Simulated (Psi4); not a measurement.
# F2 (fluorine) at TPSS/cc-pVTZ (density fitting with cc-pvqz-jkfit, sweep point 5)

Aim: a geometry optimisation of F2 (fluorine). 

The calculation is run with Psi4 1.11.

4 further runs of the same task are left out: 4 set aside as unsound or not needed.

**Experimental background.**

The values below, for gaseous F₂ in its electronic ground state, are compiled in reference works and serve as a guide rather than as fine tests. The bond dissociation energy is given as 37.8 kcal/mol at 298 K [1], 156 kJ/mol [3] and 1.66 eV [2]. The last exceeds the usual zero-kelvin value of 1.60 eV by about the zero-point energy. A static calculation without spin–orbit coupling gives a well deeper than the zero-kelvin dissociation energy by about 0.09 eV: some 0.06 eV is zero-point energy, and 0.03 eV comes from the spin–orbit lowering of the two separated atoms. The dissociation enthalpy at 298 K lies about 0.04 eV above the zero-kelvin value.

The equilibrium bond length is 1.4119 Å from Raman spectroscopy [4], also listed as 1.41 Å [2]. An old value of 1.435 Å [5] is too long. The rotational constant, 0.89 cm⁻¹ [9], agrees with the shorter distance; the longer one would give about 0.86 cm⁻¹.

For the stretching vibration, the harmonic constant is 916.6 cm⁻¹ [2], and this is the number to set beside a harmonic calculation. An older value of 892 cm⁻¹ [8] lies near the observed fundamental, which anharmonicity places some 20 cm⁻¹ below the harmonic constant.

The first ionisation energy is 15.686 eV [2] or, rounded, 15.7 eV [6]; an old value of 15.83 eV [7] is high against the usual 15.7 eV. The electron affinity is 2.96 eV [10], an older value slightly below the usual 3.0–3.1 eV. It is to be compared with a calculation in which the anion is relaxed to its own, much longer bond length. The polarizability volume is 1.3 Å³ [11], a rounded older value.

Sources

[1] a printed reference work, on bond dissociation energies of gaseous molecules
[2] a printed reference work, on atomic polarizabilities and spectroscopic constants of diatomic molecules
[3] a printed reference work, on preparation and properties of halogen fluorides
[4] a printed reference work, on bond lengths and angles of gas-phase inorganic molecules
[5] a printed reference work, on semiempirical orbital calculations compared with observed diatomic molecules
[6] a printed reference work, on Hartree-Fock wave functions of diatomic molecules
[7] a printed reference work, on ionisation energies of atoms and small molecules
[8] a printed reference work, on real-space finite-difference calculations of diatomic molecules
[9] a printed reference work, on rotational energy levels and spectroscopy of linear molecules
[10] a printed reference work, on molecular dipole moments, polarizabilities and electron affinities
[11] a printed reference work, on intermolecular forces, dipole moments and molecular polarizabilities

The runs below aren't set against these values.

## (1) The structure to begin with

The species is F2 (2 atoms), meant as a singlet with charge 0. SMILES: `FF`. The coordinates come from a PBE0-D4/def2-TZVP relaxation. The run starts from this shape.

Bond lengths: F1–F2 1.376 Å.

## (2) A structure relaxation at TPSS/cc-pVTZ (density fitting with cc-pvqz-jkfit, sweep point 5)

Input file calc.py:

```python
import psi4

psi4.set_memory(1600000000)
psi4.set_num_threads(1)
psi4.set_output_file('psi4.out', False)

geom = psi4.geometry("""
0 1
F     -0.583900     0.212400    -0.295000
F      0.583900    -0.212400     0.295000
symmetry c1
""")

psi4.set_options({
    'basis': 'cc-pVTZ',
    'puream': True,
    'scf_type': 'df',
    'dft_radial_points': 99,
    'dft_spherical_points': 590,
    'df_basis_scf': 'cc-pvqz-jkfit',
    'g_convergence': 'gau_tight',
    'geom_maxiter': 50,
})

E = psi4.optimize('TPSS', molecule=geom)
print(f'TPSS energy: {E:.10f} Eh')
geom.save_xyz_file('final.xyz', False)
for k, v in sorted(psi4.core.scalar_variables().items()):
    print(f'{k:45s} {v:18.10f}')
```

Started as:

```console
$ python calc.py
```

psi4.out:

```text
Psi4 1.11 release

gradient() will perform analytic gradient computation.

   => Loading Basis Set <=

    Name: CC-PVTZ
    Role: ORBITAL
    Keyword: BASIS

         ---------------------------------------------------------
                                   SCF
                              RKS Reference
                        1 Threads,   1525 MiB Core
         ---------------------------------------------------------

  ==> Geometry <==

    Molecular point group: c1
    Full point group: D_inf_h

    Geometry (in Angstrom), charge = 0, multiplicity = 1:

       Center              X                  Y                   Z               Mass
    ------------   -----------------  -----------------  -----------------  -----------------
         F           -0.687806637072     0.000000000000     0.000000000000    18.998403162730
         F            0.687806637072    -0.000000000000     0.000000000000    18.998403162730

  Running in c1 symmetry.

  Rotational constants: A = ************  B =      0.93781  C =      0.93781 [cm^-1]
  Rotational constants: A = ************  B =  28114.95415  C =  28114.95415 [MHz]
  Nuclear repulsion =   31.159450748216873

  Charge       = 0
  Multiplicity = 1
  Electrons    = 18
  Nalpha       = 9
  Nbeta        = 9

  ==> Algorithm <==

  SCF Algorithm Type is DF.
  DIIS enabled.
  MOM disabled.
  Fractional occupation disabled.
  Guess Type is SAD.
  Energy threshold   = 1.00e-08
  Density threshold  = 1.00e-08
  Integral threshold = 1.00e-12

  ==> Primary Basis <==

  Basis Set: CC-PVTZ
    Blend: CC-PVTZ
    Number of shells: 20
    Number of basis functions: 60
    Number of Cartesian functions: 70
    Spherical Harmonics?: true
    Max angular momentum: 3

  ==> DFT Potential <==

   => LibXC <=

    Version 7.1.2

   => Composite Functional: TPSS <=

    TPSS Meta-GGA XC Functional

    Deriv               =              1
    GGA                 =           TRUE
    Meta                =           TRUE

    Exchange Hybrid     =          FALSE
    MP2 Hybrid          =          FALSE

   => Exchange Functionals <=

    1.0000   XC_MGGA_X_TPSS

   => Correlation Functionals <=

    1.0000   XC_MGGA_C_TPSS

   => LibXC Density Thresholds  <==

    XC_MGGA_C_TPSS:  1.00E-15
    XC_MGGA_X_TPSS:  1.00E-15

   => Molecular Quadrature <=

    Radial Scheme          =       TREUTLER
    Pruning Scheme         =           NONE
    Nuclear Scheme         =       TREUTLER

    Blocking Scheme        =         OCTREE
    BS radius alpha        =              1
    Pruning alpha          =              1
    Radial Points          =             99
    Spherical Points       =            590
    Total Points           =         110194
    Total Blocks           =            894
    Max Points             =            256
    Max Functions          =             60
    Weights Tolerance      =       1.00E-15

   => Loading Basis Set <=

    Name: CC-PVQZ-JKFIT
    Role: JKFIT
    Keyword: DF_BASIS_SCF

  ==> Integral Setup <==

  DFHelper Memory: AOs need 0.007 GiB; user supplied 0.675 GiB.
  SCF_SUBTYPE=INCORE selected. In-core MEM_DF algorithm will be used.
  Using in-core AOs.

  ==> MemDFJK: Density-Fitted J/K Matrices <==

    J tasked:                   Yes
    K tasked:                    No
    wK tasked:                   No
    Memory [MiB]:               691
    Algorithm:                 Core
    Schwarz Cutoff:           1E-12
    Mask sparsity (%):       0.0000
    Fitting Condition:        1E-10

   => Auxiliary Basis Set <=

  Basis Set: CC-PVQZ-JKFIT
    Blend: CC-PVQZ-JKFIT
    Number of shells: 56
    Number of basis functions: 212
    Number of Cartesian functions: 284
    Spherical Harmonics?: true
    Max angular momentum: 5

  Cached 100.0% of DFT collocation blocks in 0.442 [GiB].

  Minimum eigenvalue in the overlap matrix is 1.4160976858E-02.
  Reciprocal condition number of the overlap matrix is 4.3471413662E-03.
    Using symmetric orthogonalization.

  ==> Pre-Iterations <==

  SCF Guess: Superposition of Atomic Densities via on-the-fly atomic UHF (no occupation information).

   -------------------------
    Irrep   Nso     Nmo
   -------------------------
     A         60      60
   -------------------------
    Total      60      60
   -------------------------

  ==> Iterations <==

                           Total Energy        Delta E     RMS |[F,P]|

   @DF-RKS iter SAD:  -199.39558490922920   -1.99396e+02   0.00000e+00
   @DF-RKS iter   1:  -199.59431680471684   -1.98732e-01   3.88215e-03 ADIIS/DIIS
   @DF-RKS iter   2:  -199.60017101843050   -5.85421e-03   2.62100e-03 ADIIS/DIIS
   @DF-RKS iter   3:  -199.60587564549519   -5.70463e-03   4.21705e-04 ADIIS/DIIS
   @DF-RKS iter   4:  -199.60601906739043   -1.43422e-04   1.30644e-04 ADIIS/DIIS
   @DF-RKS iter   5:  -199.60603550924458   -1.64419e-05   1.48775e-06 DIIS
   @DF-RKS iter   6:  -199.60603551141423   -2.16966e-09   7.48648e-08 DIIS
   @DF-RKS iter   7:  -199.60603551142054   -6.30962e-12   2.77026e-09 DIIS
  Energy and wave function converged.

  ==> Post-Iterations <==

   Electrons on quadrature grid:
      Ntotal   =   18.0000000243 ; deviation = 2.432e-08

    Orbital Energies [Eh]
    ---------------------

    Doubly Occupied:

       1A    -24.507260     2A    -24.507253     3A     -1.280148
       4A     -1.023861     5A     -0.561982     6A     -0.477450
       7A     -0.477450     8A     -0.338916     9A     -0.338916

    Virtual:

[... 6 lines left out ...]
    Final Occupation by Irrep:
[... 10 lines left out ...]
    One-Electron Energy =                -340.2874592802971279
[... 2 lines left out ...]
    Empirical Dispersion Energy =           0.0000000000000000
[... 16 lines left out ...]
 Dipole X            :         -0.0000000            0.0000000           -0.0000000
[... 72 lines left out ...]
    Weights Tolerance      =       1.00E-15
[... 40 lines left out ...]
	   Step    Total Energy     Delta E     Max Force     RMS Force      Max Disp      RMS Disp   ~
[... 130 lines left out ...]
                           Total Energy        Delta E     RMS |[F,P]|
[... 3 lines left out ...]
   @DF-RKS iter   2:  -199.60705117473415   -9.10927e-05   2.99520e-04 ADIIS/DIIS
[... 2 lines left out ...]
   @DF-RKS iter   5:  -199.60713516209279   -6.99643e-09   1.83329e-08 DIIS
[... 8 lines left out ...]
    Final Occupation by Irrep:
[... 10 lines left out ...]
    One-Electron Energy =                -338.8621476273237363
[... 2 lines left out ...]
    Empirical Dispersion Energy =           0.0000000000000000
[... 16 lines left out ...]
 Dipole X            :          0.0000001            0.0000000            0.0000001
[... 41 lines left out ...]
    Weights Tolerance      =       1.00E-15
[... 40 lines left out ...]
	   Step    Total Energy     Delta E     Max Force     RMS Force      Max Disp      RMS Disp
[... 99 lines left out ...]
                           Total Energy        Delta E     RMS |[F,P]|
[... 3 lines left out ...]
   @DF-RKS iter   2:  -199.60716392677247   -2.92019e-06   5.39902e-05 DIIS
[... 2 lines left out ...]
   @DF-RKS iter   5:  -199.60716667879532   -1.26079e-10   9.62289e-08 DIIS
[... 2 lines left out ...]
  Energy and wave function converged.
[... 16 lines left out ...]
    Nuclear Repulsion Energy =             30.2976959353104469
[... 2 lines left out ...]
    DFT Exchange-Correlation Energy =     -20.7888372495448124
[... 2 lines left out ...]
    Total Energy =                       -199.6071666788060384
[... 16 lines left out ...]
 Dipole Z            :          0.0000000            0.0000000            0.0000000
[... 75 lines left out ...]
	Measures of convergence in internal coordinates in au.
[... 70 lines left out ...]
                           Total Energy        Delta E     RMS |[F,P]|
[... 3 lines left out ...]
   @DF-RKS iter   2:  -199.60716704136797   -3.65573e-08   6.04839e-06 DIIS
[... 2 lines left out ...]
   @DF-RKS iter   5:  -199.60716707595492   -1.13687e-12   4.89804e-10 DIIS
[... 13 lines left out ...]
  @DF-RKS Final Energy:  -199.60716707595492
[... 5 lines left out ...]
    Two-Electron Energy =                 129.4727030513208774
[... 2 lines left out ...]
    VV10 Nonlocal Energy =                  0.0000000000000000
[... 16 lines left out ...]
 Dipole Y            :          0.0000000            0.0000000            0.0000000
[... 74 lines left out ...]
	                                 ==> Convergence Check <==
[... 8 lines left out ...]
	  Convergence Criteria              o    1.50e-05 *    1.00e-05 *    6.00e-05 *    4.00e-05 *
[... 39 lines left out ...]
  Charge       = 0
  Multiplicity = 1
  Electrons    = 18
  Nalpha       = 9
  Nbeta        = 9

   => Auxiliary Basis Set <=

  Basis Set: CC-PVQZ-JKFIT
    Blend: CC-PVQZ-JKFIT
    Number of shells: 56
    Number of basis functions: 212
    Number of Cartesian functions: 284
    Spherical Harmonics?: true
    Max angular momentum: 5

  Cached 100.0% of DFT collocation blocks in 0.441 [GiB].

  Minimum eigenvalue in the overlap matrix is 1.5459535317E-02.
  Reciprocal condition number of the overlap matrix is 4.8300720887E-03.
    Using symmetric orthogonalization.

  ==> Iterations <==

                           Total Energy        Delta E     RMS |[F,P]|

   @DF-RKS iter   0:  -199.60713901313028   -1.99607e+02   2.61219e-06
   @DF-RKS iter   1:  -199.60716708030921   -2.80672e-05   9.83721e-07 DIIS
   @DF-RKS iter   2:  -199.60716708077950   -4.70294e-10   6.86265e-07 DIIS
   @DF-RKS iter   3:  -199.60716708122447   -4.44970e-10   2.02087e-08 DIIS
   @DF-RKS iter   4:  -199.60716708122507   -5.96856e-13   4.61932e-09 DIIS
  Energy and wave function converged.

  ==> Post-Iterations <==

   Electrons on quadrature grid:
      Ntotal   =   18.0000000578 ; deviation = 5.780e-08

    Orbital Energies [Eh]
    ---------------------

    Doubly Occupied:

       1A    -24.509693     2A    -24.509685     3A     -1.261085
       4A     -1.034161     5A     -0.555956     6A     -0.469733
       7A     -0.469733     8A     -0.345654     9A     -0.345654

    Virtual:

      10A     -0.196731    11A      0.595308    12A      0.638072
      13A      0.638072    14A      0.737192    15A      0.769456
      16A      0.769456    17A      0.882601    18A      1.417691
[... 13 lines of this table left out ...]
      58A      9.257390    59A      9.606573    60A     10.056467

    Final Occupation by Irrep:
              A
    DOCC [     9 ]
    NA   [     9 ]
    NB   [     9 ]

  @DF-RKS Final Energy:  -199.60716708122507

   => Energetics <=

    Nuclear Repulsion Energy =             30.2811855730210375
    One-Electron Energy =                -338.5709525245592317
    Two-Electron Energy =                 129.4710491774443142
    DFT Exchange-Correlation Energy =     -20.7884493071312058
    Empirical Dispersion Energy =           0.0000000000000000
    VV10 Nonlocal Energy =                  0.0000000000000000
    Total Energy =                       -199.6071670812250716

Computation Completed

Properties will be evaluated at   0.000000,   0.000000,   0.000000 [a0]

Properties computed using the SCF density matrix

 Multipole Moments:

 ------------------------------------------------------------------------------------
     Multipole            Electronic (a.u.)      Nuclear  (a.u.)        Total (a.u.)
 ------------------------------------------------------------------------------------

 L = 1.  Multiply by 2.5417464519 to convert [e a0] to [Debye]
 Dipole X            :          0.0000001            0.0000000            0.0000001
 Dipole Y            :          0.0000000            0.0000000            0.0000000
 Dipole Z            :          0.0000000            0.0000000            0.0000000
 Magnitude           :                                                    0.0000001

 ------------------------------------------------------------------------------------

	total time  =          4 seconds =       0.07 minutes

         ------------------------------------------------------------
                                   SCF GRAD
         ------------------------------------------------------------

  ==> Geometry <==

    Molecular point group: c1
    Full point group: D_inf_h

    Geometry (in Angstrom), charge = 0, multiplicity = 1:

       Center              X                  Y                   Z               Mass
    ------------   -----------------  -----------------  -----------------  -----------------
         F           -0.707755546111     0.000000000000     0.000000000000    18.998403162730
         F            0.707755546111    -0.000000000000     0.000000000000    18.998403162730

  Nuclear repulsion =   30.281185573021038

   => Molecular Quadrature <=

    Radial Scheme          =       TREUTLER
    Pruning Scheme         =           NONE
    Nuclear Scheme         =       TREUTLER

    Blocking Scheme        =         OCTREE
    BS radius alpha        =              1
    Pruning alpha          =              1
    Radial Points          =             99
    Spherical Points       =            590
    Total Points           =         110180
    Total Blocks           =            898
    Max Points             =            256
    Max Functions          =             60
    Weights Tolerance      =       1.00E-15

  -Total Gradient:
     Atom            X                  Y                   Z
    ------   -----------------  -----------------  -----------------
       1        0.000006994905     0.000000000000     0.000000000000
       2       -0.000006994905     0.000000000000    -0.000000000000

	total time  =          1 seconds =       0.02 minutes

    			-----------------------------------------

    			 OPTKING 3.0: for geometry optimizations

    			        with contributions from

    			-----------------------------------------

	                            ===> Fragment 1 <==

	 Z (Atomic Numbers)          Masses                          Geom
	       9.000000            18.998403         -1.33746415  0.00000000  0.00000000
	       9.000000            18.998403          1.33746415 -0.00000000  0.00000000

	 - Coordinate -           - BOHR/RAD -       - ANG/DEG -
	 R(1,2)           =         2.674928           1.415511

	        --- Internal Coordinate Step in ANG or DEG, aJ/ANG or AJ/DEG ---
	-------------------------------------------------------------------------------
	           Coordinate      Previous         Force          Change          New
	           ----------      --------        ------          ------        ------
	               R(1,2)       1.41551        0.00006        0.00001       1.41552
	-------------------------------------------------------------------------------

	                                 ==> Convergence Check <==

	Measures of convergence in internal coordinates in au.

	Criteria marked as inactive (o), active & met (*), and active & unmet ( ).

	----------------------------------------------------------------------------------------------
	   Step    Total Energy     Delta E     Max Force     RMS Force      Max Disp      RMS Disp
	----------------------------------------------------------------------------------------------
	  Convergence Criteria              o    1.50e-05 *    1.00e-05 *    6.00e-05 *    4.00e-05 *
	----------------------------------------------------------------------------------------------
	     5    -199.60716708   -5.27e-09 o    6.99e-06 *    6.99e-06 *    1.69e-05 *    1.69e-05 *  ~
	----------------------------------------------------------------------------------------------

Next Geometry in Ang
	Fragment 1 (Ang)

	    F  -0.7077600156   0.0000000000   0.0000000000
	    F   0.7077600156  -0.0000000000   0.0000000000

    Final optimized geometry and variables:
    Molecular point group: c1
    Full point group: D_inf_h

    Geometry (in Angstrom), charge = 0, multiplicity = 1:

    F           -0.707755546111     0.000000000000     0.000000000000
    F            0.707755546111    -0.000000000000     0.000000000000

[set-up sections that repeat, and orbital energies of the middle runs, are left out above]
```

On the terminal:

```text
Optimizer: Optimization complete!
TPSS energy: -199.6071670812 Eh
CURRENT ENERGY                                   -199.6071670812
CURRENT REFERENCE ENERGY                         -199.6071670812
DD SOLVATION ENERGY                                 0.0000000000
DFT FUNCTIONAL TOTAL ENERGY                      -199.6071670812
DFT TOTAL ENERGY                                 -199.6071670812
DFT VV10 ENERGY                                     0.0000000000
DFT XC ENERGY                                     -20.7884493071
GRID ELECTRONS ALPHA                                9.0000000289
GRID ELECTRONS BETA                                 9.0000000289
GRID ELECTRONS TOTAL                               18.0000000578
NUCLEAR REPULSION ENERGY                           30.2811855730
ONE-ELECTRON ENERGY                              -338.5709525246
OPTIMIZATION ITERATIONS                             5.0000000000
PCM POLARIZATION ENERGY                             0.0000000000
PE ENERGY                                           0.0000000000
SCF ITERATION ENERGY                             -199.6071670812
SCF ITERATIONS                                      4.0000000000
SCF TOTAL ENERGY                                 -199.6071670812
TWO-ELECTRON ENERGY                               129.4710491774
XC GRID RADIAL POINTS                              99.0000000000
XC GRID SPHERICAL POINTS                          590.0000000000
XC GRID TOTAL POINTS                           110180.0000000000
```

Run time: 34 s. Hardware: 1 thread of AMD EPYC 7R43 (Zen 3), shared host; peak memory 0.7 GiB.

Step by step:

```csv
step,energy from the first frame kept (eV),largest force (eV/Å)
0,0.0000,1.6058
1,-0.0299,0.2523
2,-0.0308,0.0279
3,-0.0308,0.0032
4,-0.0308,0.0004
```

After the run. Bond lengths: F1–F2 1.416 Å.

## (3) Results

Level: TPSS/cc-pVTZ (density fitting with cc-pvqz-jkfit, sweep point 5).

| quantity | value |
| --- | --- |
| total energy at the end | -199.60717 Eh |
| dipole moment | 0.00 D |
| HOMO energy | -9.41 eV |
| LUMO energy | -5.35 eV |
| HOMO–LUMO gap | 4.05 eV |
| bond length | 1.416 Å |

In words: At the final geometry: Bond lengths: F1–F2 1.416 Å. The optimisation took 5 steps and changed the energy by -0.031 eV.
